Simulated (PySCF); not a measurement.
**doublet [BCl3]+: levels of theory compared**

Aim: a comparison of 6 runs (UB3LYP/6-31G*, U-revPBE/6-311+G**, UBHLYP/6-311+G**, UBLYP/6-311+G**, UM06-2X/6-311+G**, UM06-L/6-311+G**) of doublet [BCl3]+. Input form: a Python script.

The calculation is run with PySCF 2.14.0.

1 further run of the same task is left out (set aside as unsound or not needed).

**Experimental background.**

Boron trichloride is a planar, trigonal molecule (D₃h) in which three equal B–Cl σ bonds are supplemented by π donation from chlorine into the otherwise empty boron p orbital.

The bond length from gas electron diffraction is 1.742 Å [6]. An older compiled value, 1.72 ± 0.01 Å [5], is short against the modern distance of about 1.74 Å, and the diffraction value is to be preferred. Being averaged over vibration, the latter exceeds the equilibrium distance by some thousandths of an ångström, which matters at the precision quoted.

The π system and the chlorine lone pairs appear in compiled ultraviolet photoelectron data for the gas. The first ionisation, from the in-plane lone-pair orbital 1a₂′, has an adiabatic energy of 11.64 ± 0.02 eV and a vertical energy of 11.73 ± 0.01 eV [4]. For the band assigned to 1e″, the out-of-plane lone pairs, the corresponding energies are 12.19 ± 0.04 and 12.39 ± 0.02 eV [4]; this assignment is disputed, and another study gives the band to the in-plane orbital 3e′. The π-bonding orbital 1a₂″ follows at 14.22 ± 0.02 eV adiabatic and 14.42 ± 0.01 eV vertical [4]. The vertical energies are the ones to set beside a calculation that keeps the cation at the neutral geometry; the adiabatic ones call for a relaxed cation.

The strength of the bonds is reflected in the enthalpy of formation of the gas from the elements, compiled as −96.5 kcal/mol at 298 K [1, 2]. The value of −403.76 kJ/mol in another reference work [3] is the same figure in other units, so the three entries are best counted as one.

Sources

[1] a printed reference work, on thermochemical data for barium, beryllium, bismuth, boron compounds
[2] a printed reference work, on standard thermodynamic properties of inorganic and organic compounds
[3] a printed reference work, on standard thermodynamic data of inorganic and organic substances
[4] a printed reference work, on ultraviolet photoelectron ionization energies of small molecules
[5] a printed reference work, on bond lengths and angles of inorganic molecules
[6] a printed reference work, on gas-phase structures of small inorganic molecules

The runs below aren't set against these values.

**1. The molecule**

[BCl3]+ has 4 atoms, charge +1, and is taken as a doublet. As SMILES of the parent species, `ClB(Cl)Cl`. The shape is that of a PBE0-D4/def2-TZVP optimisation. That shape belongs to the parent species and isn't relaxed for this state.

Bond lengths: Cl1–B2 1.737 Å, B2–Cl3 1.737 Å, B2–Cl4 1.737 Å. Angles: Cl1–B2–Cl3 120.0°, Cl1–B2–Cl4 120.0°, Cl3–B2–Cl4 120.0°.

**2. A single-point energy at UB3LYP/6-31G(d) (spherical functions) (run 1)**

geometry.xyz

```xyz
4

Cl    -0.257920     0.516440     1.638340
B      0.000000     0.000000    -0.000010
Cl     0.942010    -1.423060    -0.324000
Cl    -0.684100     0.906610    -1.314320
```

job.py

```python
from pyscf import gto, dft

mol = gto.M(
    atom='geometry.xyz',
    spin=1,
    basis='6-31g*',
    verbose=4,
    max_memory=1860,
    charge=1,
)

ks = dft.UKS(mol)
ks.xc = 'b3lyp'
ks.grids.level = 5
ks.conv_tol = 1e-10
ks.kernel()
if not ks.converged:
    ks = ks.newton().run(ks.mo_coeff, ks.mo_occ)

e_final = ks.e_tot
print(f'total energy: {e_final:.8f} hartree')
```

Command:

```sh
$ OMP_NUM_THREADS=1 python job.py
```

The program printed:

```text
PySCF version 2.14.0

[... 53 lines left out ...]
WARN: HOMO -0.346986200284786 >= LUMO -0.346986200284788
[... 42 lines left out ...]
converged SCF energy = -1405.13949808376  <S^2> = 0.75308542  2S+1 = 2.003083
total energy: -1405.13949808 hartree
```

Run time: 17 s. Hardware: 1 thread of Arm Neoverse V2, shared host; peak memory 0.36 GiB.

**3. A single-point energy at U-revPBE/6-311+G(d,p) (run 2)**

calc.py

```python
from pyscf import gto, dft

mol = gto.M(
    atom='Cl -0.257920 0.516440 1.638340; B -0.000000 0.000000 -0.000010; Cl 0.942010 -1.423060 -0.324000; Cl -0.684100 0.906610 -1.314320',
    charge=1,
    max_memory=1860,
    verbose=3,
    basis='6-311+g**',
    spin=1,
)

myscf = dft.UKS(mol)
myscf.xc = 'revpbe'
myscf.grids.level = 5
myscf.conv_tol = 1e-10
myscf.kernel()
if not myscf.converged:
    myscf = myscf.newton().run(myscf.mo_coeff, myscf.mo_occ)

e_final = myscf.e_tot
print('E = %.10f Eh' % e_final)
```

Command:

```sh
$ OMP_NUM_THREADS=1 python calc.py
```

The program printed:

```text
WARN: HOMO -0.318839941979745 >= LUMO -0.318839941979746

converged SCF energy = -1404.95361971561  <S^2> = 0.75150741  2S+1 = 2.0015068
E = -1404.9536197156 Eh
```

Wall time 30 s (1 thread of Arm Neoverse V2, shared host); peak memory 0.61 GiB.

Runs 3 to 5 aren't shown in full; the table further down has their settings and results.

**4. The energy at UM06-L/6-311+G(d,p) (run 6)**

input.py

```python
from pyscf import gto, dft

molecule = gto.Mole()
molecule.atom = 'Cl -0.257920 0.516440 1.638340; B -0.000000 0.000000 -0.000010; Cl 0.942010 -1.423060 -0.324000; Cl -0.684100 0.906610 -1.314320'
molecule.charge = 1
molecule.spin = 1
molecule.max_memory = 1860
molecule.verbose = 3
molecule.basis = '6-311+g**'
molecule.build()

mf = dft.UKS(molecule)
mf.xc = 'm06-l'
mf.grids.level = 5
mf.conv_tol = 1e-10
mf.kernel()
if not mf.converged:
    mf = mf.newton().run(mf.mo_coeff, mf.mo_occ)

energy = mf.e_tot
print('E = %.10f Eh' % energy)
```

Command:

```sh
$ OMP_NUM_THREADS=1 python input.py
```

The program printed:

```text
WARN: HOMO -0.335340605007094 >= LUMO -0.335340605007088

converged SCF energy = -1405.1848006133  <S^2> = 0.75250142  2S+1 = 2.0024999
E = -1405.1848006133 Eh
```

Wall time 73 s (1 thread of Arm Neoverse V2, shared host); peak memory 0.65 GiB.

**5. Overview of the runs**

```
run                                level   energy (Eh)  HOMO energy (eV)  LUMO energy (eV)   ⟨S²⟩  wall time
  1  UB3LYP/6-31G* (spherical functions)  -1405.139498            -15.68            -13.70  0.753       17 s
  2                   U-revPBE/6-311+G**  -1404.953620            -14.68            -13.95  0.752       30 s
  3                     UBHLYP/6-311+G**  -1405.167944            -16.64            -13.02  0.759       31 s
  4                      UBLYP/6-311+G**  -1405.200295            -14.52            -13.82  0.751       30 s
  5                    UM06-2X/6-311+G**  -1405.128080            -16.85            -13.12  0.757       74 s
  6                     UM06-L/6-311+G**  -1405.184801            -14.92            -14.14  0.753       73 s
```

**6. Outcome**

| quantity | value |
| --- | --- |
| run 6: total energy | -1405.18480 Eh |
| run 6: HOMO energy (highest over α and β) | -14.92 eV |
| run 6: LUMO energy (lowest over α and β) | -14.14 eV |
| run 6: ⟨S²⟩ | 0.753 |

What this shows: Totals of different functionals can't be ranked against each other. All runs together took 4.3 min, the longest 74 s.
